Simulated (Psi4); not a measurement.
**A workflow on HS (SMILES [SH])**

Aim: a structure relaxation (UHF/def2-SVP), then vibrational wavenumbers, then a single-point energy (UMP2/cc-pVTZ) of HS. 

The results are computed with Psi4 1.11.

**Experimental background.**

HS is a diatomic radical with a single S–H σ bond and an unpaired electron in a π orbital that is essentially a sulfur 3p lone-pair orbital. All values here are taken from reference works.

The ground-state bond length is 1.341 Å [9], in line with the usual equilibrium distance. The harmonic frequency of the same state is 2697.0 cm⁻¹ [9]; this is an older value, and later measurements run from about the same figure to some 15 cm⁻¹ above it. The bond dissociation energy D₀ is given as 3.53 eV [8], which is low against the usual value of about 3.6 eV. As a D₀, it is smaller than the well depth of a calculated potential curve by the zero-point energy, about 0.17 eV.

The bond is only weakly polar, with a dipole moment of 0.758 D [7].

Removing an electron from the π shell takes 10.4219 ± 0.0004 eV [4]. Adding one fills that shell and gives closed-shell HS⁻; the electron affinity is listed as 2.319 ± 0.01 eV [5] and as 2.314 eV [6], a difference that lies within the uncertainty of the first.

For the gas-phase enthalpy of formation, the values are 143.0 ± 0.8 kJ/mol at 298 K [3], 138.5 ± 8 kJ/mol at 298 K [2] and 145 ± 20 kJ/mol [1]. They span 6.5 kJ/mol and agree within their uncertainties, the first being much the most tightly bounded.

Sources

[1] a printed reference work, on thermochemical and electrochemical data tables
[2] a printed reference work, on heats of formation of free radicals
[3] a printed reference work, on enthalpies of formation of free radicals
[4] a printed reference work, on ionisation energies of gas-phase atoms and small molecules
[5] a printed reference work, on electron affinities from negative-ion charge transfer reactions
[6] a printed reference work, on electron affinities and ionization of atoms and molecules
[7] a printed reference work, on electric dipole moments of small molecules
[8] a printed reference work, on spectroscopic constants of diatomic molecules
[9] a printed reference work, on ab initio calculations of small molecule properties

The runs below aren't set against these values.

## 1. The system as given

The species is HS (2 atoms), meant as a doublet with charge 0. As SMILES, `[SH]`. The shape is that of a GFN2-xTB optimisation. The run starts from this shape.

Bond lengths: S1–H2 1.330 Å.

## 2. A structure relaxation at UHF/def2-SVP (density fitting) (run 1)

Input file hs.inp:

```
memory 1.6 GB

molecule {
  0 2
  S
  H 1 1.330301
}

set reference uhf
set geom_maxiter 60

energy_value = opt("scf/def2-SVP")
```

On the command line:

```console
$ psi4 -i hs.inp -o hs.out -n 1
```

hs.out:

```text
[...]
  Running in c2v symmetry.
[...]
  Nuclear repulsion =    6.364601222369975
[...]
  Multiplicity = 2
[...]
  Nalpha       = 9
  Nbeta        = 8
[...]
    Number of basis functions: 23
[...]
   @DF-UHF iter   1:  -397.94361205019078   -4.12928e-01   9.67893e-03 DIIS/ADIIS
[...]
   @DF-UHF iter   8:  -397.96002496424211   -5.68434e-14   2.82267e-09 DIIS
[...]
   @S^2 Observed:                7.582926073E-01
[...]
    Orbital Energies [Eh]
    ---------------------
    Alpha Occupied:
       1A1   -91.944200     2A1    -8.978571     1B2    -6.680116
       3A1    -6.662323     1B1    -6.659117     4A1    -0.978710
       5A1    -0.544167     2B2    -0.460670     2B1    -0.394977
    Alpha Virtual:
       6A1     0.171515     7A1     0.479049     8A1     0.570695
       3B2     0.808637     3B1     0.852938     1A2     0.871609
       9A1     0.873045     4B2     0.877490     4B1     0.926068
      10A1     0.980767    11A1     1.272454     5B2     1.809745
       5B1     1.825009    12A1     2.495547
[...]
  @DF-UHF Final Energy:  -397.96002496424211
   => Energetics <=
    Nuclear Repulsion Energy =              6.3272602837539234
    One-Electron Energy =                -562.6325144317129343
    Two-Electron Energy =                 158.3452291837168104
    Total Energy =                       -397.9600249642421659
  UHF NO Occupations:
  HONO-2 :    4 A1 1.9997810
  HONO-1 :    5 A1 1.9961052
[...]
 Multipole Moments:
 ------------------------------------------------------------------------------------
     Multipole            Electronic (a.u.)      Nuclear  (a.u.)        Total (a.u.)
 ------------------------------------------------------------------------------------
 L = 1.  Multiply by 2.5417464519 to convert [e a0] to [Debye]
 Dipole X            :          0.0000000            0.0000000            0.0000000
 Dipole Y            :          0.0000000            0.0000000            0.0000000
 Dipole Z            :         -0.7971919            1.2150622            0.4178703
 Magnitude           :                                                    0.4178703
[...]
  -Total Gradient:
     Atom            X                  Y                   Z
    ------   -----------------  -----------------  -----------------
       1        0.000000000000     0.000000000000    -0.000011177468
       2       -0.000000000000    -0.000000000000     0.000011177468
[...]
    Final optimized geometry and variables:
    Molecular point group: c2v
    Full point group: C_inf_v
    Geometry (in Angstrom), charge = 0, multiplicity = 2:
    S
    H             1    1.338152
    Psi4 run time: 0:00:03.10
[...]
```

On the terminal:

```text
Optimizer: Optimization complete!
```

Run time: 5.4 s. Hardware: 1 thread of Intel Xeon Platinum 8259CL at 2.50GHz (Skylake/Cascade Lake), shared host; peak memory 0.21 GiB.

Steps, from the record of the run:

| step | energy from the first frame kept (eV) | largest force (eV/Å) |
| --- | --- | --- |
| 0 | 0.0000 | 0.2336 |
| 1 | -0.0009 | 0.0292 |
| 2 | -0.0009 | 0.0006 |

After the run. Bond lengths: S1–H2 1.338 Å.

## 3. The harmonic vibrations at UHF/def2-SVP (density fitting) (run 2)

Input file calc.dat:

```
memory 1600 mb

molecule molecule1 {
  0 2
  S      0.568215    -0.185737     0.292195
  H     -0.574509     0.187795    -0.295432
  units angstrom
}

set basis def2-SVP
set reference uhf
set t 600.0
set rotational_symmetry_number 1

frequency("scf")
print_variables()
```

On the command line:

```console
$ psi4 -n 1 calc.dat calc.out
```

calc.out:

```text
[...]
  Running in c2v symmetry.
[...]
  Nuclear repulsion =    6.327261558000405
[...]
  Multiplicity = 2
[...]
  Nalpha       = 9
  Nbeta        = 8
[...]
    Number of basis functions: 23
[...]
   @DF-UHF iter   1:  -397.94354410173190   -4.17670e-01   9.69190e-03 DIIS/ADIIS
[...]
  -Total Gradient:
     Atom            X                  Y                   Z
    ------   -----------------  -----------------  -----------------
       1       -0.000000000000     0.000000000000     0.000011030024
       2        0.000000000000     0.000000000000    -0.000011030023
[...]
   @DF-UHF iter  12:  -397.96002496420442   -3.41061e-13   2.57530e-09 DIIS
[...]
   @S^2 Observed:                7.582926061E-01
[...]
  @DF-UHF Final Energy:  -397.96002496420442
   => Energetics <=
    Nuclear Repulsion Energy =              6.3272615580004050
    One-Electron Energy =                -562.6325169385368099
    Two-Electron Energy =                 158.3452304163320434
    Total Energy =                       -397.9600249642044218
  UHF NO Occupations:
  HONO-2 :    4 A1 1.9997810
  HONO-1 :    5 A1 1.9961052
[...]
 Multipole Moments:
 ------------------------------------------------------------------------------------
     Multipole            Electronic (a.u.)      Nuclear  (a.u.)        Total (a.u.)
 ------------------------------------------------------------------------------------
 L = 1.  Multiply by 2.5417464519 to convert [e a0] to [Debye]
 Dipole X            :          0.0000000            0.0000000            0.0000000
 Dipole Y            :          0.0000000            0.0000000            0.0000000
 Dipole Z            :          0.7971916           -1.2150620           -0.4178704
 Magnitude           :                                                    0.4178704
[...]
  ==> Harmonic Vibrational Analysis <==
[...]
  Freq [cm^-1]                2852.7551
[...]
  Total E_0, Enthalpy at 0 [K]                                                         -397.95352591 [Eh]
[...]
  Total H, Enthalpy at  600.00 [K]                                                     -397.94686169 [Eh]
[...]
  Total G, Gibbs energy at  600.00 [K]                                                 -397.99539087 [Eh]
[...]
```

Run time: 4.2 s. Hardware: 1 thread of Intel Xeon Platinum 8259CL at 2.50GHz (Skylake/Cascade Lake), shared host; peak memory 0.21 GiB.

## 4. The energy at UMP2/cc-pVTZ (density fitting, density fitting for correlation) (run 3)

Input file calc.dat:

```
memory 1.6 GB

molecule {
  0 2
  S      0.568215    -0.185737     0.292195
  H     -0.574509     0.187795    -0.295432
  units angstrom
}

set reference uhf
set freeze_core true

e, wfn = energy('mp2/cc-pVTZ', return_wfn=True)
```

On the command line:

```console
$ psi4 calc.dat calc.out -n 1
```

calc.out:

```text
[...]
  Running in c2v symmetry.
[...]
  Nuclear repulsion =    6.327261558000405
[...]
  Multiplicity = 2
[...]
  Nalpha       = 9
  Nbeta        = 8
[...]
    Number of basis functions: 48
[...]
   @DF-UHF iter   1:  -398.08553078159429   -4.32723e-01   5.92900e-03 ADIIS/DIIS
[...]
   @DF-UHF iter  13:  -398.10503583872668    5.68434e-14   2.68706e-09 DIIS
[...]
   @S^2 Observed:                7.631147962E-01
[...]
    Orbital Energies [Eh]
    ---------------------
    Alpha Occupied:
       1A1   -91.986799     2A1    -8.988740     1B2    -6.684195
       3A1    -6.665897     1B1    -6.664098     4A1    -0.987523
       5A1    -0.550968     2B2    -0.469661     2B1    -0.400486
    Alpha Virtual:
       6A1     0.134613     7A1     0.300956     3B2     0.400809
       3B1     0.433325     8A1     0.446233     4B2     0.464999
       4B1     0.500570     1A2     0.510710     9A1     0.513532
      10A1     0.609097    11A1     0.832881     5B2     1.021681
       5B1     1.041433    12A1     1.386387     6B2     1.765814
      13A1     1.801542     6B1     1.802907     2A2     1.803015
[...]
  @DF-UHF Final Energy:  -398.10503583872668
   => Energetics <=
    Nuclear Repulsion Energy =              6.3272615580004050
    One-Electron Energy =                -562.7397657608009922
    Two-Electron Energy =                 158.3074683640739693
    Total Energy =                       -398.1050358387266215
  UHF NO Occupations:
  HONO-2 :    2 B1 1.9996439
  HONO-1 :    5 A1 1.9941131
[...]
 Multipole Moments:
 ------------------------------------------------------------------------------------
     Multipole            Electronic (a.u.)      Nuclear  (a.u.)        Total (a.u.)
 ------------------------------------------------------------------------------------
 L = 1.  Multiply by 2.5417464519 to convert [e a0] to [Debye]
 Dipole X            :          0.0000000            0.0000000            0.0000000
 Dipole Y            :          0.0000000            0.0000000            0.0000000
 Dipole Z            :          0.8551247           -1.2150620           -0.3599373
 Magnitude           :                                                    0.3599373
[...]
```

Run time: 3.9 s. Hardware: 1 thread of Intel Xeon Platinum 8259CL at 2.50GHz (Skylake/Cascade Lake), shared host; peak memory 0.27 GiB.

## 5. Outcome

```
                                                                       quantity             value
                                   run 1, UHF/def2-SVP: total energy at the end     -397.96002 Eh
                                             run 1, UHF/def2-SVP: dipole moment            1.06 D
                        run 1, UHF/def2-SVP: HOMO energy (highest over α and β)         -10.11 eV
                         run 1, UHF/def2-SVP: LUMO energy (lowest over α and β)           0.68 eV
                                               run 1, UHF/def2-SVP: bond length           1.338 Å
                                                      run 1, UHF/def2-SVP: ⟨S²⟩             0.758
                                       run 2, UHF/def2-SVP: harmonic wavenumber         2853 cm⁻¹
                                         run 2, UHF/def2-SVP: zero-point energy       17.1 kJ/mol
    run 2, UHF/def2-SVP: ideal-gas entropy at 600 K (symmetry number 1 as used)  50.8 cal/(mol K)
                                              run 3, UMP2/cc-pVTZ: total energy     -398.25629 Eh
run 3, UMP2/cc-pVTZ: HOMO energy (Hartree–Fock orbitals) (highest over α and β)         -10.33 eV
 run 3, UMP2/cc-pVTZ: LUMO energy (Hartree–Fock orbitals) (lowest over α and β)           0.25 eV
               run 3, UMP2/cc-pVTZ: correlation energy (5 core orbitals frozen)        -151.3 mEh
                         run 3, UMP2/cc-pVTZ: ⟨S²⟩ of the reference determinant             0.763
```

In words: The optimisation (run 1, UHF/def2-SVP) took 3 steps and changed the energy by -0.001 eV. The one mode (run 2, UHF/def2-SVP) is real, so the shape is a minimum at this level.
